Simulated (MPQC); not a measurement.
# SiCl2 (SMILES Cl[Si]Cl) at 6 levels

Wanted: a comparison of 6 runs (HF/STO-3G, HF/def2-SVP, PBE0/def2-SVP, B3LYP/6-311+G**, MP2/STO-3G, MP2/6-31G*) of SiCl2. 

The results are computed with MPQC 2.3.1.

**Experimental background.**

Dichlorosilylene is a bent triatomic molecule with a singlet ground state, ¹A₁. The properties below are for the gas and are quoted from reference works.

Spectroscopy gives a ground-state Si–Cl bond length r₀ of 2.068 Å and a Cl–Si–Cl angle of 101.5° [4]. The r₀ length includes zero-point motion and should exceed the equilibrium length of a static calculation by a few thousandths of an ångström. The symmetric stretch ν₁ lies at 521.6 cm⁻¹ and the bend ν₂ at 200.6 cm⁻¹ [4].

The origin T₀₀ of the transition from the ground state to the excited ¹B₁ state is at 30013.5 cm⁻¹ [4], about 3.7 eV. In the excited state the bond shortens to 2.032 Å and the angle opens to 123.4° [4]. Because the angle changes by 21.9°, a vertical excitation energy calculated at the ground-state geometry lies above T₀₀; the closer counterpart is the energy difference between the two relaxed states, corrected for their zero-point energies. Laser-induced fluorescence detects the molecule in silicon chloride or chlorine plasmas with excitation at 320 nm [5]. That photon energy is about 0.15 eV above the origin, so the wavelength does not mark the origin itself.

For the standard enthalpy of formation of the gas, one compilation lists −171 ± 3 kJ/mol from mass spectrometry, −167 kJ/mol from tensimetric work and −163 ± 2 kJ/mol from flow, static and equilibrium measurements [1]. Other compiled values are −169 ± 3 kJ/mol at 298 K [3] and −165.64 kJ/mol [2]. These values span 8 kJ/mol, and the stated error ranges of the two extremes do not overlap. They can expose a gross error in a calculated enthalpy but are not a fine test.

Sources

[1] a printed reference work, on structures and heats of formation of silylenes
[2] a printed reference work, on thermochemical and exergy tables of inorganic chemicals
[3] a printed reference work, on enthalpies of formation of free radicals
[4] a printed reference work, on spectroscopy of triatomic heavy carbene analogs
[5] a printed reference work, on laser-induced fluorescence detection of plasma species

The runs below aren't set against these values.

**1. Starting point**

The species is SiCl2 (3 atoms), meant as a singlet with charge 0. SMILES: `Cl[Si]Cl`. The coordinates come from a GFN2-xTB relaxation.

Bond lengths: Si1–Cl2 2.052 Å, Si1–Cl3 2.052 Å. Angles: Cl2–Si1–Cl3 101.1°.

**2. Energy and forces at HF/STO-3G (run 1)**

File input.in:

```
% emacs should use -*- KeyVal -*- mode
molecule<Molecule>: (
   symmetry = c1
   unit = bohr
   { atoms geometry } = {
      Si [ 0.00971319  -0.01313360  -1.64281451 ]
      Cl [ 2.98884753  -0.03579141   0.83918958 ]
      Cl [ -2.99856072   0.04892501   0.80364383 ]
   }
)
basis<GaussianBasisSet>: (
   name = "STO-3G"
   molecule = $:molecule
   basisdir = "."
   puream = yes
)
mpqc: (
   checkpoint = no
   savestate = no
   restart = no
   do_energy = yes
   do_gradient = yes
   optimize = no
   mole<CLHF>: (
      molecule = $:molecule
      basis = $:basis
      total_charge = 0
      memory = 1000000000
      print_evals = yes
      print_npa = yes
      maxiter = 120
      value_accuracy = 1e-08
      guess_wavefunction<ExtendedHuckelWfn>: (
         molecule = $:molecule
         total_charge = 0
         multiplicity = 1
         basis<GaussianBasisSet>: (
            name = "STO-3G"
            molecule = $:molecule
         )
      )
   )
)
```

The basis set STO-3G is read from a file made from the Basis Set Exchange's data (not shown).

Launch:

```
$ mpqc -o input.out input.in
```

Log:

```text
MPQC: Massively Parallel Quantum Chemistry
[...]
  CLSCF::init: total charge = 0
[...]
  nbasis = 27
[...]
  iter     1 energy = -1161.9645926128 delta = 5.23550e-01
[...]
  LUMO is    25   A =   0.140499
  total scf energy = -1194.8422662638
[...]
Value of the MolecularEnergy: -1194.8422662638
  Gradient of the MolecularEnergy:
      1   -0.0001705244
      2    0.0003228033
      3    0.0405003643
      4   -0.0191899034
      5    0.0001111001
      6   -0.0203929852
      7    0.0193604278
      8   -0.0004339034
      9   -0.0201073791
  Function Parameters:
    value_accuracy    = 3.686802e-09 (1.000000e-08) (computed)
[...]
      symmetry = c1
[...]
```

It took 0.24 s on 1 thread of Arm Neoverse V2, shared host.

**3. Energy and gradient at HF/def2-SVP (run 2)**

File run.in:

```
% emacs should use -*- KeyVal -*- mode
molecule<Molecule>: (
  symmetry = c1
  unit = angstrom
  { atoms geometry } = {
    Si [ 0.005140 -0.006950 -0.869340 ]
    Cl [ 1.581630 -0.018940 0.444080 ]
    Cl [ -1.586770 0.025890 0.425270 ]
  }
)
basis<GaussianBasisSet>: (
  name = "def2-SVP"
  molecule = $:molecule
  basisdir = "."
  puream = yes
)
mpqc: (
  checkpoint = no
  savestate = no
  restart = no
  do_energy = yes
  do_gradient = yes
  optimize = no
  mole<CLHF>: (
    molecule = $:molecule
    basis = $:basis
    total_charge = 0
    memory = 1000000000
    print_evals = yes
    print_npa = yes
    maxiter = 120
    value_accuracy = 1e-08
    guess_wavefunction<ExtendedHuckelWfn>: (
      molecule = $:molecule
      total_charge = 0
      multiplicity = 1
      basis<GaussianBasisSet>: (
        name = "STO-3G"
        molecule = $:molecule
      )
    )
  )
)
```

The basis set def2-SVP is read from a file made from the Basis Set Exchange's data (not shown).

Launch:

```
$ mpqc -o run.out run.in
```

Log:

```text
MPQC: Massively Parallel Quantum Chemistry
[...]
  CLSCF::init: total charge = 0
[...]
  nbasis = 54
[...]
  iter     1 energy = -1173.7470654076 delta = 2.34411e-01
[...]
  LUMO is    25   A =   0.018666
  total scf energy = -1207.6124171809
[...]
Value of the MolecularEnergy: -1207.6124171809
  Gradient of the MolecularEnergy:
      1   -0.0000490089
      2    0.0001318522
      3    0.0165798253
      4   -0.0116087514
      5    0.0000985144
      6   -0.0083791513
      7    0.0116577603
      8   -0.0002303666
      9   -0.0082006740
  Function Parameters:
    value_accuracy    = 6.825795e-09 (1.000000e-08) (computed)
[...]
      symmetry = c1
[...]
```

It took 1.8 s on 1 thread of Arm Neoverse V2, shared host; peak memory 0.12 GiB.

Run 3 isn't shown in full; the table further down has it.

**4. Energy and forces at B3LYP/6-311+G(d,p) (run 4)**

File run.in:

```
% emacs should use -*- KeyVal -*- mode
molecule<Molecule>: (
    symmetry = c1
    unit = bohr
    { atoms geometry } = {
        Si [ 0.00971319    -0.01313360    -1.64281451 ]
        Cl [ 2.98884753    -0.03579141     0.83918958 ]
        Cl [ -2.99856072     0.04892501     0.80364383 ]
    }
)
basis<GaussianBasisSet>: (
    name = "6-311+G**"
    molecule = $:molecule
    basisdir = "."
    puream = yes
)
mpqc: (
    checkpoint = no
    savestate = no
    restart = no
    do_energy = yes
    do_gradient = yes
    optimize = no
    mole<CLKS>: (
        molecule = $:molecule
        basis = $:basis
        total_charge = 0
        memory = 1000000000
        print_evals = yes
        print_npa = yes
        maxiter = 120
        value_accuracy = 1e-08
        functional<StdDenFunctional>: ( name = "B3LYP" )
        integrator<RadialAngularIntegrator>: ( grid = xfine )
        guess_wavefunction<CLHF>: (
            molecule = $:molecule
            total_charge = 0
            memory = 1000000000
            value_accuracy = 1e-3
            basis<GaussianBasisSet>: (
                name = "STO-3G"
                molecule = $:molecule
            )
        )
    )
)
```

The basis set 6-311+G** is read from a file made from the Basis Set Exchange's data (not shown).

Launch:

```
$ mpqc run.in > run.out
```

Log:

```text
MPQC: Massively Parallel Quantum Chemistry
[...]
      CLSCF::init: total charge = 0
[...]
      nbasis = 27
[...]
      iter     1 energy = -1194.0905945559 delta = 5.25698e-01
[...]
  Integrated electron density error = 0.000122822636
  iter     1 energy = -1208.4365780404 delta = 1.50260e-01
  Integrated electron density error = 0.000197279133
  iter     2 energy = -1209.9710959192 delta = 4.27320e-02
[...]
  Integrated electron density error = 0.000001308367
  iter    13 energy = -1210.0296821384 delta = 2.86491e-07
  Integrated electron density error = 0.000001308367
  iter    14 energy = -1210.0296821384 delta = 1.04735e-07
  Integrated electron density error = 0.000001308365
  iter    15 energy = -1210.0296821384 delta = 2.05925e-08
[...]
  LUMO is    25   A =  -0.116435
  total scf energy = -1210.0296821384
[...]
  Integrated electron density error = 0.000001316549
  Total Gradient:
[...]
Value of the MolecularEnergy: -1210.0296821384
  Gradient of the MolecularEnergy:
      1   -0.0000820891
      2    0.0001716598
      3    0.0211489767
      4   -0.0159249555
      5    0.0001436511
      6   -0.0106894603
      7    0.0160070447
      8   -0.0003153108
      9   -0.0104595163
  Closed Shell Kohn-Sham (CLKS) Parameters:
    Function Parameters:
[...]
        symmetry = c1
[...]
```

Run time: 38 s. Hardware: 1 thread of Arm Neoverse V2, shared host; peak memory 0.53 GiB.

Run 5 isn't shown in full; the table further down has it.

**5. Energy and forces at MP2/6-31G(d) (spherical functions) (run 6)**

File mol.in:

```
molecule<Molecule>: (
    symmetry = c1
    unit = angstrom
    { atoms geometry } = {
        Si [ 0.005140 -0.006950 -0.869340 ]
        Cl [ 1.581630 -0.018940 0.444080 ]
        Cl [ -1.586770 0.025890 0.425270 ]
    }
)
basis<GaussianBasisSet>: (
    name = "6-31G*"
    molecule = $:molecule
    basisdir = "."
    puream = yes
)
mpqc: (
    checkpoint = no
    savestate = no
    restart = no
    do_energy = yes
    do_gradient = yes
    optimize = no
    mole<MBPT2>: (
        molecule = $:molecule
        basis = $:basis
        memory = 1000000000
        method = mp
        nfzc = 15
        reference<CLHF>: (
            molecule = $:molecule
            basis = $:basis
            total_charge = 0
            memory = 1000000000
            print_evals = yes
            maxiter = 120
            value_accuracy = 1e-08
            guess_wavefunction<ExtendedHuckelWfn>: (
                molecule = $:molecule
                total_charge = 0
                multiplicity = 1
                basis<GaussianBasisSet>: (
                    name = "STO-3G"
                    molecule = $:molecule
                )
            )
        )
    )
)
```

The basis set 6-31G* is read from a file made from the Basis Set Exchange's data (not shown).

Launch:

```
$ mpqc mol.in > mol.out
```

Log:

```text
MPQC: Massively Parallel Quantum Chemistry
[...]
  CLSCF::init: total charge = 0
[...]
  nbasis = 54
[...]
  iter     1 energy = -1174.0211880984 delta = 2.45614e-01
[...]
  LUMO is    25   A =   0.006635
  total scf energy = -1207.9390575257
[...]
  MP2 correlation energy [au]:         -0.323049228110
  MP2 energy [au]:                   -1208.262106753819
[...]
Value of the MolecularEnergy: -1208.2621067538
  Gradient of the MolecularEnergy:
      1   -0.0000098878
      2    0.0000740364
      3    0.0093413844
      4   -0.0074941707
      5    0.0000689399
      6   -0.0047338744
      7    0.0075040585
      8   -0.0001429763
      9   -0.0046075100
[...]
        symmetry = c1
[...]
```

Wall time 9.6 s (1 thread of Arm Neoverse V2, shared host); peak memory 0.19 GiB.

**6. The series**

| run | level | starting guess | integration grid | energy (Eh) | HOMO energy (eV) | LUMO energy (eV) | HOMO–LUMO gap (eV) | wall time |
| --- | --- | --- | --- | --- | --- | --- | --- | --- |
| 1 | HF/STO-3G | huckel STO-3G | – | -1194.842266 | -8.33 | 3.82 | 12.15 | 0.24 s |
| 2 | HF/def2-SVP | huckel STO-3G | – | -1207.612417 | -10.03 | 0.51 | 10.54 | 1.8 s |
| 3 | PBE0/def2-SVP | MINI (Huzinaga) | xfine | -1209.149097 | -7.56 | -2.69 | 4.87 | 11 s |
| 4 | B3LYP/6-311+G** | STO-3G | xfine | -1210.029682 | -7.65 | -3.17 | 4.48 | 38 s |
| 5 | MP2/STO-3G | MINI (Huzinaga) | – | -1194.879994 | -8.33 | 3.82 | 12.15 | 0.62 s |
| 6 | MP2/6-31G* (spherical functions) | huckel STO-3G | – | -1208.262107 | -10.25 | 0.18 | 10.43 | 9.6 s |

**7. Outcome**

| quantity | value |
| --- | --- |
| run 6: total energy | -1208.26211 Eh |
| run 6: HOMO energy (Hartree–Fock orbitals) | -10.25 eV |
| run 6: LUMO energy (Hartree–Fock orbitals) | 0.18 eV |
| run 6: HOMO–LUMO gap (Hartree–Fock orbitals) | 10.43 eV |
| run 6: correlation energy (15 core orbitals frozen) | -323.0 mEh |
| run 6: largest force on an atom | 0.480 eV/Å |

In words: Over runs 1, 2, 3, 4 the HOMO–LUMO gap runs from 4.48 eV (B3LYP/6-311+G**) to 12.15 eV (HF/STO-3G). The two ends differ in method and basis. Totals of different functionals can't be ranked against each other. In runs 1, 5 the basis is minimal, so the values are rough. All runs together took 61 s, the longest 38 s.
